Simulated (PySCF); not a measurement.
# LiBr (SMILES [Li][Br]): levels of theory compared

We compute a comparison of 6 runs (HF/3-21G, B3LYP/6-31G*, B2PLYP/aug-cc-pVTZ, SVWN5/aug-cc-pVTZ, wB97M-V/aug-cc-pVTZ, SCS-MP2/aug-cc-pVTZ) of LiBr. Input form: a Python script.

The results are computed with PySCF 2.14.0.

3 further runs of the same task are left out: 3 set aside as unsound or not needed.

**Experimental background.**

**Q: How long is the bond?**
A: The equilibrium Li–Br distance in the gas-phase molecule is $2.17$ Å, a compiled value [4]. The rotational constant of the $X\,^1\Sigma^+$ ground state, compiled from molecular spectroscopy, is $B_e = 0.5554\ \mathrm{cm^{-1}}$ [6]. The two agree if the lithium is $^7\mathrm{Li}$; with $^6\mathrm{Li}$ the constant would be about 15% larger at the same distance.

**Q: What is the vibrational frequency?**
A: The compiled harmonic constant of the ground state is $\omega_e = 563.2\ \mathrm{cm^{-1}}$ [6]. Another reference work gives $563\ \mathrm{cm^{-1}}$ as the fundamental [1]. That label is doubtful, because anharmonicity puts the fundamental several $\mathrm{cm^{-1}}$ below $\omega_e$. A calculated harmonic frequency is best set beside the first value.

**Q: How strong is the bond?**
A: Reference works give a dissociation energy $D_e$ of $423\ \mathrm{kJ/mol}$, to neutral atoms rather than ions [1], a diatomic bond strength of $418\ \mathrm{kJ/mol}$ [2], and an experimental bond energy of $101\ \mathrm{kcal/mol}$ [3]. In common units these span about $5\ \mathrm{kJ/mol}$, so they suit a general comparison better than a fine test.

**Q: How large is the dipole moment?**
A: Compiled gas-phase values are $7.23$ D [4], $7.27$ D [5] and $24.26 \times 10^{-30}\ \mathrm{C\,m}$ [1]. The last equals the second after conversion, and the whole spread is below 1%.

**Q: What is known of the field gradient at bromine?**
A: The $^{79}\mathrm{Br}$ quadrupole coupling has a magnitude of $37.2\ \mathrm{MHz}$ in a compilation from 1955 [7]. This is an old value, and it does not fix the sign of the gradient.

Sources

[1] a printed reference work, on ionic bonding in gas-phase alkali halide molecules
[2] a printed reference work, on melting points, boiling points and bond dissociation energies
[3] a printed reference work, on polar covalence and bond energies of gaseous halides
[4] a printed reference work, on thermodynamic properties and molecular dipole moments tables
[5] a printed reference work, on bond lengths and dipole moments of small molecules
[6] a printed reference work, on spectroscopic constants of diatomic molecules
[7] a printed reference work, on nuclear quadrupole coupling in diatomic halides

The runs below aren't set against these values.

## 1. The system as given

LiBr: 2 atoms, total charge 0, spin state singlet. SMILES: `[Li][Br]`. The coordinates come from a PBE0-D4/def2-TZVP relaxation.

Bond lengths: Li1–Br2 2.172 Å.

## 2. The energy at HF/3-21G (run 1)

File job.py:

```python
from pyscf import gto

mol = gto.Mole()
mol.atom = '''
Li  -0.910300   0.277700  -0.476100
Br   0.939700  -0.337900   0.480100
'''
mol.verbose = 3
mol.spin = 0
mol.basis = '3-21g'
mol.max_memory = 1860
mol.build()

hf = mol.RHF()
hf.conv_tol = 1e-10
hf.kernel()
if not hf.converged:
    hf = hf.newton().run(hf.mo_coeff, hf.mo_occ)

e_final = hf.e_tot
print('Final energy', e_final)
```

Command:

```
$ OMP_NUM_THREADS=1 python job.py
```

Standard output:

```text
converged SCF energy = -2567.53274627714
Final energy -2567.5327462771384
```

Wall time 0.6 s (1 thread of Intel Xeon Platinum 8488C (Sapphire Rapids), shared host); peak memory 0.12 GiB.

## 3. The energy at B3LYP/6-31G(d) (spherical functions) (run 2)

File calc.py:

```python
from pyscf import gto, dft

system = gto.M(
    atom='Li -0.910300 0.277700 -0.476100; Br 0.939700 -0.337900 0.480100',
    verbose=3,
    max_memory=1860,
    basis='6-31g*',
    charge=0,
)

mf = dft.RKS(system)
mf.xc = 'b3lyp'
mf.conv_tol = 1e-10
mf.grids.level = 5
mf.kernel()
if not mf.converged:
    mf = mf.newton().run(mf.mo_coeff, mf.mo_occ)

e_tot = mf.e_tot
print('E(%s) = %.9f' % ('B3LYP', e_tot))
```

Command:

```
$ OMP_NUM_THREADS=1 python calc.py
```

Standard output:

```text
converged SCF energy = -2581.47664067601
E(B3LYP) = -2581.476640676
```

Wall time 2.6 s (1 thread of Intel Xeon Platinum 8488C (Sapphire Rapids), shared host); peak memory 0.25 GiB.

Runs 3 to 5 aren't shown in full; the table further down has their settings and results.

## 4. The energy at SCS-MP2/aug-cc-pVTZ (run 6)

File input.py:

```python
# [Li][Br]
from pyscf import gto, mp

mol = gto.Mole()
mol.atom = '''
Li    -0.910300     0.277700    -0.476100
Br     0.939700    -0.337900     0.480100
'''
mol.verbose = 4
mol.charge = 0
mol.basis = 'aug-cc-pvtz'
mol.max_memory = 1860
mol.build()

hf = mol.RHF()
hf.conv_tol = 1e-10
hf.kernel()
if not hf.converged:
    hf = hf.newton().run(hf.mo_coeff, hf.mo_occ)

pt = mp.MP2(hf, frozen=9).run()
etot = hf.e_tot + 1.2 * pt.e_corr_os + pt.e_corr_ss / 3
print('E(%s) = %.9f' % ('SCS-MP2', etot))
```

Command:

```
$ OMP_NUM_THREADS=1 python input.py
```

Standard output:

```text
PySCF version 2.14.0

[... 56 lines left out ...]
converged SCF energy = -2579.99952219118
[... 1 line left out ...]
******** <class 'pyscf.mp.mp2.RMP2'> ********
nocc = 10, nmo = 96
frozen orbitals 9
E(RMP2) = -2580.25678586836  E_corr = -0.257263677180424
E(SCS-RMP2) = -2580.24587601219  E_corr = -0.246353821003462
E_corr(same-spin) = -0.0719568364765925
E_corr(oppo-spin) = -0.185306840703832
E(SCS-MP2) = -2580.245876012
```

It took 3 s on 1 thread of Intel Xeon Platinum 8488C (Sapphire Rapids), shared host; peak memory 0.27 GiB.

## 5. All runs side by side

```csv
run,level,integration grid,frozen core orbitals,energy (Eh),dipole moment (D) of the reference,HOMO energy (eV),LUMO energy (eV),wall time
1,HF/3-21G,–,–,-2567.532746,7.34,-9.26,-0.26,0.6 s
2,B3LYP/6-31G* (spherical functions),5,–,-2581.476641,6.98,-6.48,-1.68,2.6 s
3,B2PLYP/aug-cc-pVTZ,5,9,-2581.396954,7.24,-7.84,-1.10,7.5 s
4,SVWN5/aug-cc-pVTZ,5,–,-2578.115176,6.96,-5.78,-1.79,4.5 s
5,wB97M-V/aug-cc-pVTZ,5,–,-2581.649883,7.17,-9.04,-0.97,33 s
6,SCS-MP2/aug-cc-pVTZ,–,9,-2580.245876,7.45,-9.61,-0.45,3 s
```

## 6. Outcome

| quantity | value |
| --- | --- |
| run 6: total energy | -2580.24588 Eh |
| run 6: dipole moment (Hartree–Fock density) | 7.45 D |
| run 6: HOMO energy (Hartree–Fock orbitals) | -9.61 eV |
| run 6: LUMO energy (Hartree–Fock orbitals) | -0.45 eV |
| run 6: HOMO–LUMO gap (Hartree–Fock orbitals) | 9.16 eV |
| run 6: correlation energy (9 core orbitals frozen) | -246.4 mEh |

In words: Over runs 1, 2, 3, 4, 5 the dipole moment (its size) runs from 6.96 D (SVWN5/aug-cc-pVTZ) to 7.34 D (HF/3-21G). The two ends differ in method and basis. Over runs 1, 2, 3, 4, 5 the HOMO–LUMO gap runs from 3.99 eV (SVWN5/aug-cc-pVTZ) to 8.99 eV (HF/3-21G). Totals of different functionals can't be ranked against each other. All runs together took 51 s, the longest 33 s.
